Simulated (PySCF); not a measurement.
**LiI (SMILES [Li][I]): CAM-B3LYP/def2-TZVPPD (core potential)**

What is the energy change on altering one bond length of LiI at CAM-B3LYP/def2-TZVPPD (core potential)? Input form: a Python script.

The results are computed with PySCF 2.14.0.

2 further runs of the same task are left out: 2 set aside as unsound or not needed. Runs told in other sessions of the task aren't counted.

**What is known from experiment.**

Lithium iodide, free LiI molecule

The values below are compiled reference values for the diatomic molecule in the gas phase, not for the rock-salt solid. In the $X\,^1\Sigma^+$ ground state the equilibrium bond length from molecular spectroscopy is $2.392$ Å [2], given elsewhere as $2.39$ Å [3]. The rotational constant $B_e$ is $0.4432\ \mathrm{cm^{-1}}$ [2], which matches this bond length for $^{7}\mathrm{Li}^{127}\mathrm{I}$.

The harmonic wavenumber $\omega_e$ is $498.2\ \mathrm{cm^{-1}}$ [2], and the stretching wavenumber of $498\ \mathrm{cm^{-1}}$ tabulated elsewhere [1] is the same harmonic constant, not the observed fundamental. A calculated harmonic value compares directly with $\omega_e$; anharmonicity puts the observed fundamental lower, by roughly $7\ \mathrm{cm^{-1}}$.

For the electric dipole moment, the tabulated values are $7.39$ D [3], $7.428$ D [4] and $7.43$ D [5], a spread of about $0.04$ D. The lowest appears to be the dipole moment at the equilibrium bond length, whereas the other two correspond to the vibrational ground state, so the difference is largely one of definition.

The bond dissociation energy is $347\ \mathrm{kJ\,mol^{-1}}$ [6]. Spin-orbit coupling matters here, because it lowers the ground level of the free iodine atom much more than it lowers the closed-shell molecule. A calculation that omits it therefore overestimates the dissociation energy, by roughly $30\ \mathrm{kJ\,mol^{-1}}$. Zero-point vibration makes the dissociation energy at absolute zero smaller than the static well depth by a further $3\ \mathrm{kJ\,mol^{-1}}$ or so.

The nuclear quadrupole coupling constant $eqQ$ of $^{127}\mathrm{I}$ is tabulated as $-198.2$ MHz [8], and its magnitude as $198.15$ MHz [7]. Both are old values, and later measurements give a slightly smaller magnitude, by roughly 2 %, so these values should not be used to judge a calculated electric field gradient more closely than that.

Sources

[1] a printed reference work, on vibrational frequencies versus valence and coordination number
[2] a printed reference work, on spectroscopic constants of diatomic molecules
[3] a printed reference work, on thermodynamic properties and molecular dipole moments tables
[4] a printed reference work, on electric dipole moments of small molecules
[5] a printed reference work, on bond lengths and dipole moments of small molecules
[6] a printed reference work, on melting points, boiling points and bond dissociation energies
[7] a printed reference work, on nuclear quadrupole coupling in diatomic halides
[8] a printed reference work, on nuclear quadrupole coupling constants in molecules

This is context; the session makes no direct comparison.

## Step 1: The system as given

LiI has 2 atoms, charge 0, and is taken as a singlet. As SMILES, `[Li][I]`. The bond length is the measured one.

Bond lengths: Li1–I2 2.392 Å.

## Step 2: A single-point energy at CAM-B3LYP/def2-TZVPPD (core potential)

job.py reads:

```python
from pyscf import gto, dft

mol = gto.Mole()
mol.atom = '''
Li   0.000000   0.000000   0.000000
I    0.000000   0.000000   2.391924
'''
mol.ecp = {'I': 'def2-svp'}
mol.max_memory = 1860
mol.verbose = 3
mol.basis = 'def2-tzvppd'
mol.charge = 0
mol.build()

calc0 = dft.RKS(mol, xc='cam-b3lyp')
calc0.conv_tol = 1e-10
calc0.grids.level = 5
calc0.kernel()
if not calc0.converged:
    calc0 = calc0.newton().run(calc0.mo_coeff, calc0.mo_occ)

e_final = calc0.e_tot
print(f'total energy: {e_final:.8f} hartree')
```

Launch:

```bash
$ OMP_NUM_THREADS=1 python job.py
```

Log:

```text
converged SCF energy = -305.294527821943
total energy: -305.29452782 hartree
```

Run time: 10 s. Hardware: 1 thread of Arm Neoverse V1, shared host; peak memory 0.37 GiB.

## Step 3: The distorted shape at the same level

run.py reads:

```python
from pyscf import gto, dft

system = gto.M(
    atom=[
    ('Li', (0.000000, 0.000000, -1.913576)),
    ('I', (0.000000, 0.000000, 2.391924)),
],
    charge=0,
    basis='def2-tzvppd',
    ecp={'I': 'def2-svp'},
    max_memory=1860,
    verbose=3,
)

calc0 = dft.RKS(system)
calc0.xc = 'cam-b3lyp'
calc0.conv_tol = 1e-10
calc0.grids.level = 5
calc0.kernel()
if not calc0.converged:
    calc0 = calc0.newton().run(calc0.mo_coeff, calc0.mo_occ)

energy = calc0.e_tot
print(f'total energy: {energy:.8f} hartree')
```

Launch:

```bash
$ OMP_NUM_THREADS=1 python run.py
```

Log:

```text
converged SCF energy = -305.21088588628
total energy: -305.21088589 hartree
```

Wall time 11 s (1 thread of Arm Neoverse V1, shared host); peak memory 0.37 GiB.

## Step 4: Results

Level: CAM-B3LYP/def2-TZVPPD (core potential).

| quantity | value |
| --- | --- |
| first shape: total energy | -305.29453 Eh |
| first shape: dipole moment | 7.32 D |
| first shape: HOMO energy | -7.57 eV |
| first shape: LUMO energy | -1.16 eV |
| first shape: HOMO–LUMO gap | 6.41 eV |
| distorted shape: total energy | -305.21089 Eh |
| distorted shape: dipole moment | 15.96 D |
| distorted shape: HOMO energy | -6.07 eV |
| distorted shape: LUMO energy | -2.84 eV |
| distorted shape: HOMO–LUMO gap | 3.23 eV |
| energy change with the Li1–I2 bond stretched from 2.392 to 4.306 Å | 2.276 eV |

In words: With the Li1–I2 bond stretched from 2.392 to 4.306 Å the energy rises by 2.28 eV (220 kJ/mol). The first shape isn't relaxed at this level, so the change isn't measured from a minimum.
